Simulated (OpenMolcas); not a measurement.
# SiH2 (SMILES [SiH2]): a chain of runs

We compute a single-point energy (UHF/pcseg-0), then the energy (CASSCF(2,2)/pcseg-0), then the energy (CASPT2(2,2)/pcseg-0), then a single-point energy (SC-NEVPT2(2,2)/pcseg-0), then a single-point energy (MRCI(2,2)/pcseg-0) of SiH2. 

Program for the calculation: OpenMolcas 26.06.

2 further runs of the same task are left out: 2 set aside as unsound or not needed.

**Experimental background.**

Silylene is a bent molecule with a singlet ground state, in which silicon keeps a lone pair of largely s character and binds the two hydrogens mainly through its p orbitals, so that the H–Si–H angle lies close to a right angle. Reference works give this angle as 92.5° [1] and, for the effective r₀ structure, 92.1° [4]; the Si–H bond length is given as 0.1516 nm [1].

The compiled rotational constants of the ground vibrational level are A₀ = 8.096 cm⁻¹, B₀ = 7.021 cm⁻¹ and C₀ = 3.700 cm⁻¹ [4]. Zero-point motion lowers them slightly, by roughly 2% or less, from the constants of the static equilibrium geometry.

The lone pair also governs the lowest singlet excitation, Ã ¹B₁ ← X̃¹A₁, which promotes one of its electrons into the empty out-of-plane p orbital. Laser-induced fluorescence in silane or disilane plasmas uses excitation at 580 nm [5]. This wavelength pumps a single vibronic band, and is neither an absorption maximum nor a vertical excitation energy.

For the energy of forming the molecule from the elements, a reference work gives an enthalpy of 273 ± 2 kJ/mol for the singlet at 298 K [3]. Older compiled values are lower: kinetic work is quoted at 243, 248, 254 ± 5 and 256 ± 5 kJ/mol [1], and another compilation gives 245.2 ± 15 kJ/mol at 298 K [2]. Later work supports a value near 273 kJ/mol, which is therefore the one to set beside a calculation. The comparison requires the singlet state, since the triplet lies well above it. As compiled figures, these values suit a general check of structure and energetics better than a fine test of method.

Sources

[1] a printed reference work, on structures and heats of formation of silylenes
[2] a printed reference work, on heats of formation of free radicals
[3] a printed reference work, on enthalpies of formation of free radicals
[4] a printed reference work, on rotational constants and geometry of small molecules
[5] a printed reference work, on laser-induced fluorescence detection of plasma species

The runs below aren't set against these values.

## (1) Starting point

The species is SiH2 (3 atoms), meant as a singlet with charge 0. As SMILES, `[SiH2]`. The Si1–H2 distance was set to 2.288 Å, away from the relaxed value. At this shape a bond of the SMILES string is far longer than usual.

Bond lengths: Si1–H3 1.525 Å. A long bond or contact: Si1–H2 2.288 Å.

## (2) The energy at UHF/pcseg-0 (run 1)

The input, step1.input:

```
&gateway
baslib
$CurrDir
coord
3
angstrom
Si      -1.156954       0.413600      -0.581652
H        0.840300       0.578600       0.522500
H       -1.014854      -1.102200      -0.676952
basis
pcseg-0
group
NoSym
&seward
&scf
uhf
scramble
0.25
prorbitals
1 1
```

The basis set pcseg-0 is read from a file made from the Basis Set Exchange's data (not shown).

Command:

```
export MOLCAS_MEM=1860
pymolcas step1.input > step1.log
```

The log of the run:

```text
--- Start Module: gateway ---
[...]
--- Stop Module: gateway /rc=_RC_ALL_IS_WELL_ ---
--- Start Module: seward ---
[...]
      Basis functions           17
--- Stop Module: seward /rc=_RC_ALL_IS_WELL_ ---
--- Start Module: scf ---
[...]
       Convergence after  25 Iterations
[...]
::    Total SCF energy                               -289.5668372877
[...]
      Total spin, S                                     0.1174819404
[...]
      Total electronic charge=   16.000000
      Total            charge=   -0.000000
[...]
      Dipole Moment (debye):
      Origin of the operator (angstrom)=   -1.0851    0.3682   -0.5478
                   X= -1.7040E+00               Y= -5.6498E-01               Z= -9.9029E-01           Total=  2.0502E+00
      Quadrupole Moment (debye*angstrom):
[...]
--- Stop Module: scf /rc=_RC_ALL_IS_WELL_ ---
[...]
```

Wall time 2 s (1 thread of Arm Neoverse V1, shared host); peak memory 0.37 GiB.

## (3) A single-point energy at CASSCF(2,2)/pcseg-0 (run 2)

The input, step2.inp:

```
&GATEWAY
BasLib=$CurrDir
Coord
3
angstrom
Si      -1.156954       0.413600      -0.581652
H        0.840300       0.578600       0.522500
H       -1.014854      -1.102200      -0.676952
Basis=pcseg-0
Group=NoSym
&SEWARD
&RASSCF
FileOrb=$CurrDir/step1.UnaOrb
Spin=1
Nactel=2 0 0
Inactive=7
Ras2=2
OrbListing=Nothing
```

The basis set pcseg-0 is read from a file made from the Basis Set Exchange's data (not shown).

Command:

```
export MOLCAS_MEM=1860
pymolcas step2.inp > step2.log
```

The log of the run:

```text
--- Start Module: gateway ---
[...]
--- Stop Module: gateway /rc=_RC_ALL_IS_WELL_ ---
--- Start Module: seward ---
[...]
      Basis functions           17
--- Stop Module: seward /rc=_RC_ALL_IS_WELL_ ---
--- Start Module: rasscf ---
[...]
      Number of active orbitals                  2
[...]
      Spin quantum number                      0.0
[...]
      Active orbitals                            2
[...]
      Number of CSFs                             3
[...]
      Number of root(s) required                 1
[...]
      Convergence after 12 iterations
[...]
      printout of CI-coefficients larger than  0.05 for root  1
      energy=    -289.578310
      conf/sym  11     Coeff  Weight
             1  20   0.98921 0.97854
             3  02  -0.14650 0.02146
      Natural orbitals and occupation numbers for root  1
      sym 1:   1.957074   0.042926
      ************************************************************************************************************************
      *                                                    Final results                                                     *
[...]
::    RASSCF root number  1 Total energy:   -289.57830951
[...]
      Total electronic charge=   16.000000
      Total            charge=   -0.000000
[...]
      Dipole Moment (debye):
      Origin of the operator (angstrom)=   -1.0851    0.3682   -0.5478
                   X= -1.7812E+00               Y= -4.9340E-01               Z= -1.0241E+00           Total=  2.1130E+00
      Quadrupole Moment (debye*angstrom):
[...]
--- Stop Module: rasscf /rc=_RC_ALL_IS_WELL_ ---
[...]
```

Wall time 1.8 s (1 thread of Arm Neoverse V1, shared host); peak memory 0.37 GiB.

## (4) The energy at CASPT2(2,2)/pcseg-0 (run 3)

The input, step3.input:

```
* H2Si CASPT2

&GATEWAY
 BASLIB=$CurrDir
 COORD
 3
 angstrom
 Si      -1.156954       0.413600      -0.581652
 H        0.840300       0.578600       0.522500
 H       -1.014854      -1.102200      -0.676952
 BASIS=pcseg-0
 GROUP=NoSym

&SEWARD

&RASSCF
 FILEORB=$CurrDir/step2.RasOrb
 SPIN=1
 NACTEL=2 0 0
 INACTIVE=7
 RAS2=2
 ORBLISTING=Nothing

&CASPT2
 IMAGINARY=0.1
 FROZEN=5
```

The basis set pcseg-0 is read from a file made from the Basis Set Exchange's data (not shown).

Command:

```
export MOLCAS_MEM=1860
pymolcas step3.input > step3.log
```

The log of the run:

```text
--- Start Module: gateway ---
[...]
--- Stop Module: gateway /rc=_RC_ALL_IS_WELL_ ---
[...]
      Basis functions           17
[...]
--- Start Module: rasscf ---
[...]
      Number of active orbitals                  2
[...]
      Spin quantum number                      0.0
[...]
      Active orbitals                            2
[...]
      Number of CSFs                             3
[...]
      Number of root(s) required                 1
[...]
      Convergence after  4 iterations
[...]
      printout of CI-coefficients larger than  0.05 for root  1
      energy=    -289.578310
      conf/sym  11     Coeff  Weight
             1  20   0.98921 0.97854
             3  02  -0.14650 0.02146
      Natural orbitals and occupation numbers for root  1
      sym 1:   1.957075   0.042925
      ************************************************************************************************************************
      *                                                    Final results                                                     *
[...]
::    RASSCF root number  1 Total energy:   -289.57830951
[...]
      Total electronic charge=   16.000000
      Total            charge=   -0.000000
[...]
      Dipole Moment (debye):
      Origin of the operator (angstrom)=   -1.0851    0.3682   -0.5478
                   X= -1.7812E+00               Y= -4.9340E-01               Z= -1.0241E+00           Total=  2.1130E+00
      Quadrupole Moment (debye*angstrom):
[...]
--- Stop Module: rasscf /rc=_RC_ALL_IS_WELL_ ---
--- Start Module: caspt2 ---
[...]
 ###    WARNING: User changed nr of frozen orbitals.                         ###
 ###############################################################################
[...]
      E2 (Variational):          -0.0453961069
      Total energy:            -289.6237056205
[...]
      Reference weight:           0.96829
[...]
::    CASPT2 Root  1     Total energy:   -289.62370562
[...]
--- Stop Module: caspt2 /rc=_RC_ALL_IS_WELL_ ---
[...]
```

Run time: 1.8 s. Hardware: 1 thread of Arm Neoverse V1, shared host; peak memory 0.37 GiB.

## (5) A single-point energy at SC-NEVPT2(2,2)/pcseg-0 (run 4)

The input, step4.input:

```
&GATEWAY
  BasLib=$CurrDir
  Coord
  3
  angstrom
  Si      -1.156954       0.413600      -0.581652
  H        0.840300       0.578600       0.522500
  H       -1.014854      -1.102200      -0.676952
  Basis=pcseg-0
  Group=NoSym

&SEWARD

&RASSCF
  FileOrb=$CurrDir/step2.RasOrb
  Spin=1
  Nactel=2 0 0
  Inactive=7
  Ras2=2
  OrbListing=Nothing

&CASPT2
  SC-NEVPT2
  Frozen=5
```

The basis set pcseg-0 is read from a file made from the Basis Set Exchange's data (not shown).

Command:

```
export MOLCAS_MEM=1860
pymolcas step4.input > step4.log
```

The log of the run:

```text
--- Start Module: gateway ---
[...]
--- Stop Module: gateway /rc=_RC_ALL_IS_WELL_ ---
[...]
      Basis functions           17
[...]
--- Start Module: rasscf ---
[...]
      Number of active orbitals                  2
[...]
      Spin quantum number                      0.0
[...]
      Active orbitals                            2
[...]
      Number of CSFs                             3
[...]
      Number of root(s) required                 1
[...]
      Convergence after  4 iterations
[...]
      printout of CI-coefficients larger than  0.05 for root  1
      energy=    -289.578310
      conf/sym  11     Coeff  Weight
             1  20   0.98921 0.97854
             3  02  -0.14650 0.02146
      Natural orbitals and occupation numbers for root  1
      sym 1:   1.957075   0.042925
      ************************************************************************************************************************
      *                                                    Final results                                                     *
[...]
::    RASSCF root number  1 Total energy:   -289.57830951
[...]
      Total electronic charge=   16.000000
      Total            charge=   -0.000000
[...]
      Dipole Moment (debye):
      Origin of the operator (angstrom)=   -1.0851    0.3682   -0.5478
                   X= -1.7812E+00               Y= -4.9340E-01               Z= -1.0241E+00           Total=  2.1130E+00
      Quadrupole Moment (debye*angstrom):
[...]
--- Stop Module: rasscf /rc=_RC_ALL_IS_WELL_ ---
--- Start Module: caspt2 ---
[...]
 ###    WARNING: User changed nr of frozen orbitals.                         ###
 ###############################################################################
[...]
      E2 (Variational):          -0.0433574467
[...]
      E2 (Variational):          -0.0433573051
      Total energy:            -289.6216668187
[...]
      Reference weight:           0.97094
[...]
::    SC-NEVPT2 Root  1     Total energy:   -289.62166682
[...]
--- Stop Module: caspt2 /rc=_RC_ALL_IS_WELL_ ---
[...]
```

Wall time 1.7 s (1 thread of Arm Neoverse V1, shared host); peak memory 0.37 GiB.

## (6) A single-point energy at MRCI(2,2)/pcseg-0 (run 5)

The input, step5.input:

```
>>> EXPORT MOLCAS_PRINT=2

&gateway
 baslib=$CurrDir
 coord
 3
 angstrom
 Si      -1.156954       0.413600      -0.581652
 H        0.840300       0.578600       0.522500
 H       -1.014854      -1.102200      -0.676952
 basis=pcseg-0
 group=NoSym

&seward

&rasscf
 fileorb=$CurrDir/step2.RasOrb
 spin=1
 nactel=2 0 0
 inactive=7
 ras2=2
 orblisting=Nothing

&motra
 lumorb
 frozen=5

&guga
 electrons=6
 spin=1
 inactive=2
 active=2
 ciall=1

&mrci
 sdci
```

The basis set pcseg-0 is read from a file made from the Basis Set Exchange's data (not shown).

Command:

```
export MOLCAS_MEM=1860
pymolcas step5.input > step5.log
```

The log of the run:

```text
--- Start Module: gateway ---
[...]
--- Stop Module: gateway /rc=_RC_ALL_IS_WELL_ ---
[...]
      Basis functions           17
[...]
      Number of active orbitals                  2
[...]
      Spin quantum number                      0.0
[...]
      Active orbitals                            2
[...]
      Number of CSFs                             3
[...]
      Number of root(s) required                 1
[...]
      Convergence after  4 iterations
[...]
      printout of CI-coefficients larger than  0.05 for root  1
      energy=    -289.578310
      conf/sym  11     Coeff  Weight
             1  20   0.98921 0.97854
             3  02  -0.14650 0.02146
      Natural orbitals and occupation numbers for root  1
      sym 1:   1.957075   0.042925
      ************************************************************************************************************************
      *                                                    Final results                                                     *
[...]
::    RASSCF root number  1 Total energy:   -289.57830951
[...]
      Dipole Moment (debye):
      Origin of the operator (angstrom)=   -1.0851    0.3682   -0.5478
                   X= -1.7812E+00               Y= -4.9340E-01               Z= -1.0241E+00           Total=  2.1130E+00
      Quadrupole Moment (debye*angstrom):
[...]
      *** WARNING: Default frozen orbitals is overwritten by user input.
      *** Default values:   2
[...]
--- Start Module: guga ---
[...]
--- Stop Module: guga /rc=_RC_ALL_IS_WELL_ ---
--- Start Module: mrci ---
[...]
       (But an ACPF correction will be computed)
       USE THE DEFAULT ACPF G-VALUE GFAC=  0.33333333333333331
[...]
                      CI ENERGY:  -289.64559849
[...]
                ACPF CORRECTION:    -0.00412316
[...]
      Total electronic charge=   16.000000
      Total            charge=    0.000000
[...]
     ACPF CORRECTION:     -0.00412316
[...]
  CI State   1     Total energy:   -289.64559849     QDav:     -0.00638022     QACPF:     -0.00412316
[...]
--- Stop Module: mrci /rc=_RC_ALL_IS_WELL_ ---
[...]
```

Wall time 1.8 s (1 thread of Arm Neoverse V1, shared host); peak memory 0.37 GiB.

## (7) Summary of results

| quantity | value |
| --- | --- |
| run 1, UHF/pcseg-0: total energy | -289.56684 Eh |
| run 1, UHF/pcseg-0: dipole moment | 2.05 D |
| run 1, UHF/pcseg-0: HOMO energy | -9.10 eV |
| run 1, UHF/pcseg-0: LUMO energy | -0.16 eV |
| run 1, UHF/pcseg-0: HOMO–LUMO gap | 8.94 eV |
| run 1, UHF/pcseg-0: ⟨S²⟩ | 0.131 |
| run 2, CASSCF(2,2)/pcseg-0: total energy | -289.57831 Eh |
| run 2, CASSCF(2,2)/pcseg-0: dipole moment (CASSCF density) | 2.11 D |
| run 3, CASPT2(2,2)/pcseg-0: total energy | -289.62371 Eh |
| run 3, CASPT2(2,2)/pcseg-0: dipole moment (CASSCF density) | 2.11 D |
| run 4, SC-NEVPT2(2,2)/pcseg-0: total energy | -289.62167 Eh |
| run 4, SC-NEVPT2(2,2)/pcseg-0: dipole moment (CASSCF density) | 2.11 D |
| run 5, MRCI(2,2)/pcseg-0: total energy | -289.64560 Eh |
| run 5, MRCI(2,2)/pcseg-0: dipole moment (CASSCF density) | 2.11 D |

In words: ⟨S²⟩ (run 1, UHF/pcseg-0) is 0.13 where a pure singlet has 0.00: the reference is spin-contaminated. The run (run 1, UHF/pcseg-0) may have ended on a state above the lowest. Mulliken charges (run 2, CASSCF(2,2)/pcseg-0) run from -0.23 on H2 to +0.43 on Si1.
